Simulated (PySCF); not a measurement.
# PF3 (SMILES FP(F)F): B2PLYP/STO-6G

Aim: the energy change on altering one bond length of PF3 at B2PLYP/STO-6G, from 2 runs. Input form: a Python script.

Program for the calculation: PySCF 2.14.0.

10 further runs of the same task are left out: 3 that didn't finish, 7 set aside as unsound or not needed.

**What is known from experiment.**

These values describe the free PF₃ molecule in the gas phase, a pyramidal symmetric top, and all come from reference works. The rotational constant for the axes perpendicular to the symmetry axis (A = B) is 7819.9 MHz, compiled from rotational spectroscopy [5]. Another compilation gives 0.260847 cm⁻¹ [4], which on conversion agrees to about 0.1 MHz.

All four fundamentals appear in two compilations each. The symmetric stretch ν₁ (A₁) is put at 893.2 cm⁻¹ [2] and 892 cm⁻¹ [3], and the symmetric bend ν₂ (A₁) at 486.5 cm⁻¹ [2] and 487 cm⁻¹ [3]. The degenerate stretch ν₃ (E) is put at 858.4 cm⁻¹ [2] and 860 cm⁻¹ [1], and the degenerate bend ν₄ (E) at 345.6 cm⁻¹ [2] and 344 cm⁻¹ [1]. Within each pair the difference is below 2 cm⁻¹. Because these are observed fundamentals, harmonic wavenumbers calculated for the static molecule should lie higher, by roughly 10 cm⁻¹ for the stretches.

The dipole moment is given as 1.03 D [9] and 1.0 D [7]. For the geometry, one work gives a P–F length of 157 pm and an F–P–F angle of 97.7° [6]. Another gives a length of 1.56 Å, from gas electron diffraction or microwave work [8].

The first ionisation energy is 12.30 eV [13]. This matches the vertical energy usually reported for PF₃; the adiabatic energy is lower. The electron affinity is given as −1 eV [13], the negative sign meaning that the anion lies above the neutral molecule and a free electron.

The enthalpy of formation is less settled. The standard value for the gas is given as −958.4 kJ/mol [10], whereas other compilations have about −919 kJ/mol. A value of −944.8 kJ/mol, derived from the reaction of CaF₂ with PCl₃ [12], is 13.6 kJ/mol less negative than the first. An older value for the ideal gas, formed from the elements at 0 K, is −224.0 ± 0.9 kcal/mol [11]. Any comparison must use the same reference form of phosphorus, since red phosphorus lies below white by roughly 18 kJ/mol per mole of atoms.

Three geometric values are doubtful. A P–F length of 1.54 Å [7] is an old value and is short against the usual 1.57 Å. The accompanying F–P–F angle of 104° [7] is also old and is clearly too wide, the usual angle being about 97.8°. An angle of 96.9°, from gas electron diffraction or microwave work [8], is much closer but still slightly low, and later gas-phase work favours the larger angle.

Sources

[1] a printed reference work, on vibrational frequencies and rotational constants of small molecules
[2] a printed reference work, on vibrational frequencies of pyramidal inorganic molecules and ions
[3] a printed reference work, on rotational constants, vibrational frequencies and rotation barriers of molecules
[4] a printed reference work, on rotational constants and geometries of four-atomic molecules
[5] a printed reference work, on rotational energy levels of symmetric rotor molecules
[6] a printed reference work, on bonding and geometry of period 3 fluorides
[7] a printed reference work, on dipole moments and bond data of small molecules
[8] a printed reference work, on shapes of AB3 molecules and bond angles
[9] a printed reference work, on dielectric and dipole properties of inorganic substances
[10] a printed reference work, on standard thermodynamic properties of inorganic substances
[11] a printed reference work, on enthalpies of formation of small gas molecules
[12] a printed reference work, on thermochemistry and electrode potentials of phosphorus compounds
[13] a printed reference work, on absolute electronegativity and hardness of atoms and ligands

The runs below aren't set against these values.

### 1 The molecule

PF3: 4 atoms, total charge 0, spin state singlet. As SMILES, `FP(F)F`. The coordinates come from a GFN2-xTB relaxation.

Bond lengths: P1–F2 1.597 Å, P1–F3 1.598 Å, P1–F4 1.598 Å. Angles: F2–P1–F3 94.0°, F2–P1–F4 93.9°, F3–P1–F4 94.0°.

### 2 The energy at B2PLYP/STO-6G

input.py

```python
from pyscf import gto, dft, mp

mol = gto.M(
    atom='''
P     -0.004630     0.005090     0.642290
F      1.349610    -0.029560    -0.203150
F     -0.648490     1.180250    -0.228190
F     -0.696500    -1.155780    -0.210950
''',
    basis='sto-6g',
    verbose=4,
    max_memory=1860,
)

mf = dft.RKS(mol, xc='0.53*HF + 0.47*B88, 0.73*LYP')
mf.grids.level = 5
mf.conv_tol = 1e-10
mf.kernel()
if not mf.converged:
    mf = mf.newton().run(mf.mo_coeff, mf.mo_occ)

pt = mp.MP2(mf, frozen=8).run()
energy = mf.e_tot + 0.27 * pt.e_corr
print('PT2 part  %.8f' % (0.27 * pt.e_corr))
print('Final energy', energy)
```

On the command line:

```bash
OMP_NUM_THREADS=1 python input.py
```

Output:

```text
PySCF version 2.14.0

[INPUT] num. atoms = 4
[INPUT] num. electrons = 42
[INPUT] charge = 0
[INPUT] spin (= nelec alpha-beta = 2S) = 0
[INPUT] symmetry False subgroup None
[INPUT] Mole.unit = angstrom
[INPUT] Symbol           X                Y                Z      unit          X                Y                Z       unit  Magmom
[INPUT]  1 P     -0.004630000000   0.005090000000   0.642290000000 AA   -0.008749431957   0.009618705974   1.213752192547 Bohr   0.0
[INPUT]  2 F      1.349610000000  -0.029560000000  -0.203150000000 AA    2.550393274974  -0.055860304242  -0.383897862205 Bohr   0.0
[INPUT]  3 F     -0.648490000000   1.180250000000  -0.228190000000 AA   -1.225468494519   2.230349258518  -0.431216604365 Bohr   0.0
[INPUT]  4 F     -0.696500000000  -1.155780000000  -0.210950000000 AA   -1.316194245760  -2.184107660250  -0.398637725977 Bohr   0.0

[... 60 lines left out ...]
converged SCF energy = -637.577385872944
[... 1 line left out ...]
******** <class 'pyscf.mp.mp2.RMP2'> ********
nocc = 13, nmo = 16
frozen orbitals 8
E(RMP2) = -637.697885478752  E_corr = -0.120499605808206
E(SCS-RMP2) = -637.70285420246  E_corr = -0.125468329516727
E_corr(same-spin) = -0.0220744585997539
E_corr(oppo-spin) = -0.0984251472084523
PT2 part  -0.03253489
Final energy -637.609920766512
```

It took 4.5 s on 1 thread of Arm Neoverse V1, shared host; peak memory 0.22 GiB.

### 3 The distorted shape at the same level

input.py

```python
from pyscf import gto, dft, mp

mol = gto.M(
    atom='''
P      0.133757     0.237286     0.812954
F      1.487997     0.202636    -0.032486
F     -0.510103     1.412446    -0.057526
F     -0.696500    -1.155780    -0.210950
''',
    verbose=3,
    basis='sto-6g',
    charge=0,
    max_memory=1860,
)

mf = dft.RKS(mol, xc='0.53*HF + 0.47*B88, 0.73*LYP')
mf.grids.level = 5
mf.conv_tol = 1e-10
mf.kernel()
if not mf.converged:
    mf = mf.newton().run(mf.mo_coeff, mf.mo_occ)

pt = mp.MP2(mf, frozen=8).run()
energy = mf.e_tot + 0.27 * pt.e_corr
print('PT2 part  %.8f' % (0.27 * pt.e_corr))
print(f'total energy: {energy:.8f} hartree')
```

On the command line:

```bash
OMP_NUM_THREADS=1 python input.py
```

Output:

```text
converged SCF energy = -637.544691310763
E(RMP2) = -637.690220568842  E_corr = -0.145529258078975
E(SCS-RMP2) = -637.69995909021  E_corr = -0.155267779447224
PT2 part  -0.03929290
total energy: -637.58398421 hartree
```

It took 12 s on 1 thread of Arm Neoverse V1, shared host; peak memory 0.22 GiB.

### 4 Results

Level: B2PLYP/STO-6G, 8 core orbitals frozen.

```
                                                         quantity          value
                                        first shape: total energy  -637.60992 Eh
                            first shape: dipole moment (SCF part)         1.42 D
                   first shape: HOMO energy (SCF part's orbitals)       -6.16 eV
                   first shape: LUMO energy (SCF part's orbitals)        7.66 eV
                 first shape: HOMO–LUMO gap (SCF part's orbitals)       13.82 eV
                                    distorted shape: total energy  -637.58398 Eh
                        distorted shape: dipole moment (SCF part)         1.65 D
               distorted shape: HOMO energy (SCF part's orbitals)       -6.12 eV
               distorted shape: LUMO energy (SCF part's orbitals)        4.95 eV
             distorted shape: HOMO–LUMO gap (SCF part's orbitals)       11.07 eV
energy change with the P1–F4 bond stretched from 1.598 to 1.918 Å       0.706 eV
```

With the P1–F4 bond stretched from 1.598 to 1.918 Å the energy rises by 0.71 eV (16.3 kcal/mol). The first shape isn't relaxed at this level, so the change isn't measured from a minimum. The minimal basis adds a large error of its own. Mulliken charges (first shape) run from -0.28 on F2 to +0.84 on P1.
